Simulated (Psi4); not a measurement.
# PH (SMILES [PH]): UCCSD/cc-pVTZ

Aim: the vertical ionisation energy of PH at UCCSD/cc-pVTZ, from 2 runs. 

The results are computed with Psi4 1.11.

2 further runs of the same task are left out: 1 that didn't finish, 1 set aside as unsound or not needed.

**What is known from experiment.**

The values here are for the free PH radical in the gas phase and its deuterated form PD, all taken from reference works. For the X ³Σ⁻ ground state, an equilibrium P–H bond length of 1.422 Å is tabulated [2]. Rotational analysis of the emission bands of ³¹P²H gives r₀ = 1.429 Å in the same state and 1.461 Å in the excited A ³Π state [3], so the bond lengthens by 0.032 Å on excitation. The r₀ values are effective lengths for the lowest vibrational level and include zero-point motion, which makes them longer than the equilibrium length by roughly 0.01 Å.

The rotational constants B₀, from the electronic emission spectrum, are 8.412 cm⁻¹ (X ³Σ⁻) and 8.025 cm⁻¹ (A ³Π) for ³¹P¹H, and 4.363 and 4.175 cm⁻¹ for the same two states of ³¹P²H [3]. Deuteration nearly halves B₀ because it almost doubles the reduced mass, while the drop from X to A in both isotopologues reflects the longer bond of the excited state. These constants also refer to the lowest vibrational level, and so lie slightly below the equilibrium constants.

The harmonic frequency ωₑ of the ground state is tabulated as 2380 cm⁻¹ [2], but this is an old value, and later measurements give about 2365 cm⁻¹. The electron affinity of the neutral radical is 1.03 eV [1].

Sources

[1] a printed reference work, on molecular dipole moments, polarizabilities and electron affinities
[2] a printed reference work, on ab initio calculations of small molecule properties
[3] a printed reference work, on spectroscopic constants of diatomic molecules

The runs below aren't set against these values.

### 1 The system as given

PH: 2 atoms, total charge 0, spin state triplet. SMILES: `[PH]`. The shape is that of a PBE0-D4/def2-TZVP optimisation.

Bond lengths: P1–H2 1.428 Å.

### 2 A single-point energy at UCCSD/cc-pVTZ

Contents of calc.in:

```
memory 2.2 GB

molecule {
  0 3
  P
  H 1 R2

  R2 = 1.42829
  symmetry c1
  no_reorient
  no_com
}

set {
  basis cc-pVTZ
  reference uhf
  puream true
  e_convergence 1e-09
  d_convergence 1e-08
  scf_type pk
  num_frozen_docc 5
  maxiter 100
}

result, w = energy("ccsd", return_wfn=True)
print_variables()
```

The run is started by

```bash
$ psi4 -n 1 calc.in calc.out
```

calc.out:

```text
[...]
  Running in c1 symmetry.
[...]
  Nuclear repulsion =    5.557455530774563
[...]
  Multiplicity = 3
[...]
  Nalpha       = 9
  Nbeta        = 7
[...]
    Number of basis functions: 48
[...]
   @UHF iter   1:  -341.28150241548508   -6.04467e-01   2.79802e-03 ADIIS/DIIS
[...]
   @UHF iter  12:  -341.29769969668575   -6.25278e-13   2.74177e-09 DIIS
[...]
   @S^2 Observed:                2.027044270E+00
[...]
    Orbital Energies [Eh]
    ---------------------
    Alpha Occupied:
       1A    -79.968888     2A     -7.511689     3A     -5.413249
       4A     -5.413249     5A     -5.397732     6A     -0.849433
       7A     -0.473900     8A     -0.385622     9A     -0.385622
    Alpha Virtual:
      10A      0.146420    11A      0.284453    12A      0.388140
      13A      0.388140    14A      0.398777    15A      0.398777
      16A      0.407175    17A      0.407175    18A      0.408042
      19A      0.527024    20A      0.742590    21A      0.997716
      22A      0.997716    23A      1.273911    24A      1.489400
      25A      1.489400    26A      1.493866    27A      1.493866
[...]
  @UHF Final Energy:  -341.29769969668575
   => Energetics <=
    Nuclear Repulsion Energy =              5.5574555307745630
    One-Electron Energy =                -483.1806016142028284
    Two-Electron Energy =                 136.3254463867424988
    Total Energy =                       -341.2976996966857541
  UHF NO Occupations:
  HONO-2 :    7  A 1.9871349
  HONO-1 :    8  A 1.0000000
[...]
 Multipole Moments:
 ------------------------------------------------------------------------------------
     Multipole            Electronic (a.u.)      Nuclear  (a.u.)        Total (a.u.)
 ------------------------------------------------------------------------------------
 L = 1.  Multiply by 2.5417464519 to convert [e a0] to [Debye]
 Dipole X            :          0.0000000            0.0000000            0.0000000
 Dipole Y            :          0.0000000            0.0000000            0.0000000
 Dipole Z            :         -1.1270860            1.3381952            0.2111092
 Magnitude           :                                                    0.2111092
[...]
      * MP2 total energy                      = -341.403982126171513
[...]
      * CCSD total energy                     = -341.427960725414152
[...]
```

It took 24 s on 1 thread of Intel Xeon at 2.50GHz (Skylake/Cascade Lake), shared host; peak memory 0.39 GiB.

### 3 The doublet cation

Contents of job.py:

```python
import psi4

psi4.set_memory('2200 MB')
psi4.set_num_threads(1)
psi4.set_output_file('run.log', False)

geom = psi4.geometry("""
1 2
P      0.000000     0.000000    -0.014610
H      0.000000     0.000000     1.413680
symmetry c1
no_reorient
no_com
""")

psi4.set_options({
    'basis': 'cc-pVTZ',
    'reference': 'uhf',
    'puream': True,
    'e_convergence': 1e-09,
    'd_convergence': 1e-08,
    'scf_type': 'pk',
    'num_frozen_docc': 5,
    'maxiter': 100,
})

result, w = psi4.energy('ccsd', molecule=geom, return_wfn=True)
print('E =', round(result, 9))
for k, v in sorted(psi4.core.scalar_variables().items()):
    print(f'{k:45s} {v:18.10f}')
```

The run is started by

```bash
$ python job.py
```

run.log:

```text
[...]
  Running in c1 symmetry.
[...]
  Nuclear repulsion =    5.557455530774563
[...]
  Multiplicity = 2
[...]
  Nalpha       = 8
  Nbeta        = 7
[...]
    Number of basis functions: 48
[...]
   @UHF iter   1:  -340.90277917549957   -2.25744e-01   3.99045e-03 ADIIS/DIIS
[...]
   @UHF iter  12:  -340.94271766919530   -9.09495e-13   3.52998e-09 DIIS
[...]
   @S^2 Observed:                7.666266681E-01
[...]
    Orbital Energies [Eh]
    ---------------------
    Alpha Occupied:
       1A    -80.364581     2A     -7.898869     3A     -5.802046
       4A     -5.786663     5A     -5.784066     6A     -1.141023
       7A     -0.783547     8A     -0.708257
    Alpha Virtual:
       9A     -0.327072    10A     -0.100529    11A      0.038230
      12A      0.111249    13A      0.129590    14A      0.130862
      15A      0.131608    16A      0.135777    17A      0.143039
      18A      0.153410    19A      0.275036    20A      0.460741
      21A      0.717200    22A      0.721014    23A      0.987133
      24A      1.154235    25A      1.154320    26A      1.161227
[...]
  @UHF Final Energy:  -340.94271766919530
   => Energetics <=
    Nuclear Repulsion Energy =              5.5574555307745630
    One-Electron Energy =                -477.3385623744591726
    Two-Electron Energy =                 130.8383891744892935
    Total Energy =                       -340.9427176691953036
  UHF NO Occupations:
  HONO-2 :    6  A 1.9996898
  HONO-1 :    7  A 1.9919696
[...]
 Multipole Moments:
 ------------------------------------------------------------------------------------
     Multipole            Electronic (a.u.)      Nuclear  (a.u.)        Total (a.u.)
 ------------------------------------------------------------------------------------
 L = 1.  Multiply by 2.5417464519 to convert [e a0] to [Debye]
 Dipole X            :          0.0000000            0.0000000            0.0000000
 Dipole Y            :          0.0000000            0.0000000            0.0000000
 Dipole Z            :         -1.8201384            2.2573345            0.4371962
 Magnitude           :                                                    0.4371962
[...]
      * MP2 total energy                      = -341.032126188639495
[...]
      * CCSD total energy                     = -341.058076133106681
```

Standard output:

```text
E = -341.058076133
CC D1 DIAGNOSTIC                                    0.0000000000
CC D2 DIAGNOSTIC                                    0.0000000000
CC NEW D1 DIAGNOSTIC                                0.0000000000
CC T1 DIAGNOSTIC                                    0.0219315958
CCSD CORRELATION ENERGY                            -0.1153584639
CCSD DOUBLES ENERGY                                -0.1153584639
CCSD ITERATIONS                                    15.0000000000
CCSD OPPOSITE-SPIN CORRELATION ENERGY              -0.1029509302
CCSD SAME-SPIN CORRELATION ENERGY                  -0.0124075337
CCSD SINGLES ENERGY                                 0.0000000000
CCSD TOTAL ENERGY                                -341.0580761331
CURRENT CORRELATION ENERGY                         -0.1153584639
CURRENT ENERGY                                   -341.0580761331
CURRENT REFERENCE ENERGY                         -340.9427176692
DD SOLVATION ENERGY                                 0.0000000000
HF KINETIC ENERGY                                 340.8974591540
HF POTENTIAL ENERGY                              -681.8401768232
HF TOTAL ENERGY                                  -340.9427176692
HF VIRIAL RATIO                                     2.0001327628
MP2 CORRELATION ENERGY                             -0.0894085194
MP2 DOUBLES ENERGY                                 -0.0894085194
MP2 OPPOSITE-SPIN CORRELATION ENERGY               -0.0781301777
MP2 SAME-SPIN CORRELATION ENERGY                   -0.0112783417
MP2 SINGLES ENERGY                                 -0.0000000000
MP2 TOTAL ENERGY                                 -341.0321261886
NUCLEAR REPULSION ENERGY                            5.5574555308
ONE-ELECTRON ENERGY                              -477.3385623745
PCM POLARIZATION ENERGY                             0.0000000000
PE ENERGY                                           0.0000000000
SCF ITERATION ENERGY                             -340.9427176692
SCF ITERATIONS                                     12.0000000000
SCF TOTAL ENERGY                                 -340.9427176692
TWO-ELECTRON ENERGY                               130.8383891745
```

Wall time 28 s (1 thread of Intel Xeon at 2.50GHz (Skylake/Cascade Lake), shared host); peak memory 0.39 GiB.

### 4 Results

Level: UCCSD/cc-pVTZ, 5 core orbitals frozen.

| quantity | value |
| --- | --- |
| triplet PH: total energy | -341.42796 Eh |
| triplet PH: HOMO energy (Hartree–Fock orbitals) (highest over α and β) | -10.49 eV |
| triplet PH: LUMO energy (Hartree–Fock orbitals) (lowest over α and β) | 1.33 eV |
| triplet PH: correlation energy (5 core orbitals frozen) | -130.3 mEh |
| triplet PH: ⟨S²⟩ of the reference determinant | 2.027 |
| triplet PH: T1 diagnostic | 0.025 |
| doublet cation: total energy | -341.05808 Eh |
| doublet cation: HOMO energy (Hartree–Fock orbitals) (highest over α and β) | -19.27 eV |
| doublet cation: LUMO energy (Hartree–Fock orbitals) (lowest over α and β) | -8.90 eV |
| doublet cation: correlation energy (5 core orbitals frozen) | -115.4 mEh |
| doublet cation: ⟨S²⟩ of the reference determinant | 0.767 |
| doublet cation: T1 diagnostic | 0.022 |
| vertical ionisation energy (to the doublet cation) | 10.065 eV |

What this shows: The vertical ionisation energy comes to 10.07 eV (971 kJ/mol).
